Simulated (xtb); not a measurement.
# C2H2Cl2 (trans-1,2-dichloroethylene) at GFN1-xTB, part 2 of 2

xtb 6.7.1. The steps go on from the part before.

## Step 3: The doublet anion at the same level

coord

```
$coord
      3.262139722635     -0.505955272607      2.324571003163  cl
      1.159403669242     -0.444369098206     -0.137968904359  c
     -1.159422566503      0.444350200945      0.137931109836  c
     -3.262196414419      0.505955272607     -2.324514311380  cl
      1.878557843229     -1.181022136107     -1.903766789732  h
     -1.878482254184      1.181003238846      1.903766789732  h
$end
```

Command:

```bash
$ xtb coord --json --gfn 1 --grad -c -1 -u 1 > run.log
```

The program printed:

```text
* xtb version 6.7.1
   ID    Z sym.   atoms
    1   17 cl     1, 4
    2    6 c      2, 3
    3    1 h      5, 6

           -------------------------------------------------
          |                Calculation Setup                |
           -------------------------------------------------

          program call               : xtb coord --json --gfn 1 --grad -c -1 -u 1
          coordinate file            : coord
          omp threads                :                     1

           -------------------------------------------------
          |                 G F N 1 - x T B                 |
           -------------------------------------------------

      * Hamiltonian:
        H0-scaling (s, p, d)           1.850000    2.250000    2.000000
        zeta-weighting                 0.000000
      * Dispersion:
        s8                             2.400000
        a1                             0.630000
        a2                             5.000000
        s9                             0.000000
      * Repulsion:
        kExp                           1.500000
        rExp                           1.000000
      * Coulomb:
        alpha                          2.000000
        third order                    atomic
        anisotropic                    false
      * Halogen bond correction:
        rad-scale                      1.300000
        damping                        0.440000

          ...................................................
          :                      SETUP                      :
          :.................................................:
          :  # basis functions                  32          :
          :  # atomic orbitals                  30          :
          :  # shells                           14          :
          :  # electrons                        25          :
          :  # halogen bonds                     0          :
          :  max. iterations                   250          :
          :  Hamiltonian                  GFN1-xTB          :
          :  restarted?                      false          :
          :  GBSA solvation                  false          :
          :  PC potential                    false          :
          :  electronic temp.          300.0000000     K    :
          :  accuracy                    1.0000000          :
          :  -> integral cutoff          0.2500000E+02      :
          :  -> integral neglect         0.1000000E-07      :
          :  -> SCF convergence          0.1000000E-05 Eh   :
          :  -> wf. convergence          0.2000000E-04 e    :
          :  Broyden damping             0.4000000          :
          :  net charge                         -1          :
          :  unpaired electrons                  1          :
          ...................................................

 iter      E             dE          RMSdq      gap      omega  full diag
   1    -14.0027791 -0.140028E+02  0.881E+00    0.43       0.0  T
   2    -14.0117992 -0.902004E-02  0.537E+00    0.70       1.0  T
   3    -14.0119049 -0.105701E-03  0.406E-01    0.81       1.0  T
   4    -14.0123130 -0.408161E-03  0.287E-02    0.72       1.4  T
   5    -14.0123161 -0.311092E-05  0.132E-02    0.73       3.1  T
   6    -14.0123165 -0.376385E-06  0.179E-03    0.73      22.8  T
   7    -14.0123165 -0.137971E-08  0.847E-05    0.73     482.0  T
   8    -14.0123165 -0.210409E-10  0.405E-07    0.73  100000.0  T

   *** convergence criteria satisfied after 8 iterations ***

         #    Occupation            Energy/Eh            Energy/eV
      -------------------------------------------------------------
         1        2.0000           -0.6950802             -18.9141
       ...           ...                  ...                  ...
         7        2.0000           -0.3114525              -8.4751
         8        2.0000           -0.2989432              -8.1347
         9        2.0000           -0.2971427              -8.0857
        10        2.0000           -0.2758145              -7.5053
        11        2.0000           -0.2543398              -6.9209
        12        2.0000           -0.1906378              -5.1875
        13        1.0000           -0.0100723              -0.2741 (HOMO)
        14        0.0000            0.0168499               0.4585 (LUMO)
        15                          0.0634461               1.7265
        16                          0.1154721               3.1422
        17                          0.1374256               3.7395
        18                          0.1745987               4.7511
       ...                                ...                  ...
        30                          0.8548356              23.2613
      -------------------------------------------------------------
                  HL-Gap            0.0269222 Eh            0.7326 eV
             Fermi-level           -0.0484831 Eh           -1.3193 eV

 SCC (total)                   0 d,  0 h,  0 min,  0.009 sec
 SCC setup                      ...        0 min,  0.000 sec (  1.329%)
 Dispersion                     ...        0 min,  0.000 sec (  0.527%)
 classical contributions        ...        0 min,  0.000 sec (  0.216%)
 integral evaluation            ...        0 min,  0.002 sec ( 26.413%)
 iterations                     ...        0 min,  0.002 sec ( 28.355%)
 molecular gradient             ...        0 min,  0.004 sec ( 40.941%)
 printout                       ...        0 min,  0.000 sec (  1.953%)

         :::::::::::::::::::::::::::::::::::::::::::::::::::::
         ::                     SUMMARY                     ::
         :::::::::::::::::::::::::::::::::::::::::::::::::::::
         :: total energy             -13.910676771942 Eh    ::
         :: gradient norm              0.164798423130 Eh/a0 ::
         :: HOMO-LUMO gap              0.732590047344 eV    ::
         ::.................................................::
         :: SCC energy               -14.012316507583 Eh    ::
         :: -> electrostatic           0.094961899298 Eh    ::
         :: repulsion energy           0.103713064602 Eh    ::
         :: dispersion energy         -0.002073328961 Eh    ::
         :: halogen bond corr.         0.000000000000 Eh    ::
         :: add. restraining           0.000000000000 Eh    ::
         :: total charge              -1.000000000000 e     ::
         :::::::::::::::::::::::::::::::::::::::::::::::::::::

           -------------------------------------------------
          |                Property Printout                |
           -------------------------------------------------

    * Orbital Energies and Occupations

         #    Occupation            Energy/Eh            Energy/eV
      -------------------------------------------------------------
         1        2.0000           -0.6950802             -18.9141
         2        2.0000           -0.6932806             -18.8651
         3        2.0000           -0.4243591             -11.5474
         4        2.0000           -0.3879028             -10.5554
         5        2.0000           -0.3542688              -9.6401
         6        2.0000           -0.3298701              -8.9762
         7        2.0000           -0.3114525              -8.4751
         8        2.0000           -0.2989432              -8.1347
         9        2.0000           -0.2971427              -8.0857
        10        2.0000           -0.2758145              -7.5053
        11        2.0000           -0.2543398              -6.9209
        12        2.0000           -0.1906378              -5.1875
        13        1.0000           -0.0100723              -0.2741 (HOMO)
        14        0.0000            0.0168499               0.4585 (LUMO)
        15                          0.0634461               1.7265
        16                          0.1154721               3.1422
        17                          0.1374256               3.7395
        18                          0.1745987               4.7511
        19                          0.1751568               4.7663
        20                          0.1751590               4.7663
        21                          0.1759250               4.7872
        22                          0.1794299               4.8825
        23                          0.1859513               5.0600
        24                          0.2000041               5.4424
       ...                                ...                  ...
        30                          0.8548356              23.2613
      -------------------------------------------------------------
                  HL-Gap            0.0269222 Eh            0.7326 eV
             Fermi-level           -0.0484831 Eh           -1.3193 eV

  Mulliken/CM5 charges         n(s)   n(p)   n(d)
     1cl   -0.37806 -0.38252   1.944  5.382  0.053
     2c    -0.08887 -0.14163   0.969  3.120  0.000
     3c    -0.08887 -0.14163   0.969  3.120  0.000
     4cl   -0.37806 -0.38251   1.944  5.382  0.053
     5h    -0.03307  0.02415   1.033  0.000  0.000
     6h    -0.03307  0.02415   1.033  0.000  0.000

Wiberg/Mayer (AO) data.
largest (>0.10) Wiberg bond orders for each atom

 ---------------------------------------------------------------------------
     #   Z sym  total        # sym  WBO       # sym  WBO       # sym  WBO
 ---------------------------------------------------------------------------
     1  17 cl   1.050 --     2 c    0.957
     2   6 c    3.473 --     3 c    1.482     5 h    0.983     1 cl   0.957
     3   6 c    3.473 --     2 c    1.482     6 h    0.983     4 cl   0.957
     4  17 cl   1.050 --     3 c    0.957
     5   1 h    1.012 --     2 c    0.983
     6   1 h    1.012 --     3 c    0.983
 ---------------------------------------------------------------------------

Topologies differ in total number of bonds
Writing topology from bond orders to xtbtopo.mol

 dipole moment from electron density (au)
     X       Y       Z
   0.0000   0.0000  -0.0000  total (Debye):    0.000

           -------------------------------------------------
          | TOTAL ENERGY              -13.910676771942 Eh   |
          | GRADIENT NORM               0.164798423130 Eh/α |
          | HOMO-LUMO GAP               0.732590047344 eV   |
           -------------------------------------------------

------------------------------------------------------------------------
------------------------------------------------------------------------
 total:
 * wall-time:     0 d,  0 h,  0 min,  0.019 sec
 *  cpu-time:     0 d,  0 h,  0 min,  0.019 sec
 * ratio c/w:     1.000 speedup
 SCF:
 * wall-time:     0 d,  0 h,  0 min,  0.009 sec
 *  cpu-time:     0 d,  0 h,  0 min,  0.009 sec
 * ratio c/w:     1.000 speedup
```

Standard error:

```text
normal termination of xtb
```

Run time: 0.051 s. Hardware: 1 thread of AMD EPYC 7R43 (Zen 3), shared host.

## Step 4: What came out

This closing draws on all 2 parts.

At GFN1-xTB:

| quantity | value |
| --- | --- |
| singlet C2H2Cl2: total energy | -13.77231 Eh |
| singlet C2H2Cl2: dipole moment | 0.00 D |
| singlet C2H2Cl2: HOMO energy | -11.62 eV |
| singlet C2H2Cl2: LUMO energy | -7.26 eV |
| singlet C2H2Cl2: HOMO–LUMO gap | 4.36 eV |
| singlet C2H2Cl2: dispersion energy | -5.44 kJ/mol |
| singlet C2H2Cl2: largest force on an atom | 0.157 eV/Å |
| doublet anion: total energy | -13.91068 Eh |
| doublet anion: HOMO energy (partly filled) | -0.27 eV |
| doublet anion: LUMO energy | 0.46 eV |
| doublet anion: dispersion energy | -5.44 kJ/mol |
| doublet anion: largest force on an atom | 5.840 eV/Å |
| vertical electron affinity (to the doublet anion) | 3.765 eV |

What this shows: At fixed nuclei the extra electron is bound by 3.77 eV (363 kJ/mol). A minimal valence basis can't be trusted even for the sign of an electron affinity. xTB total energies overstate such differences by several eV unless an empirical shift is taken off; none is applied here. Mulliken charges (singlet C2H2Cl2) run from -0.09 on Cl1 to +0.05 on C2.
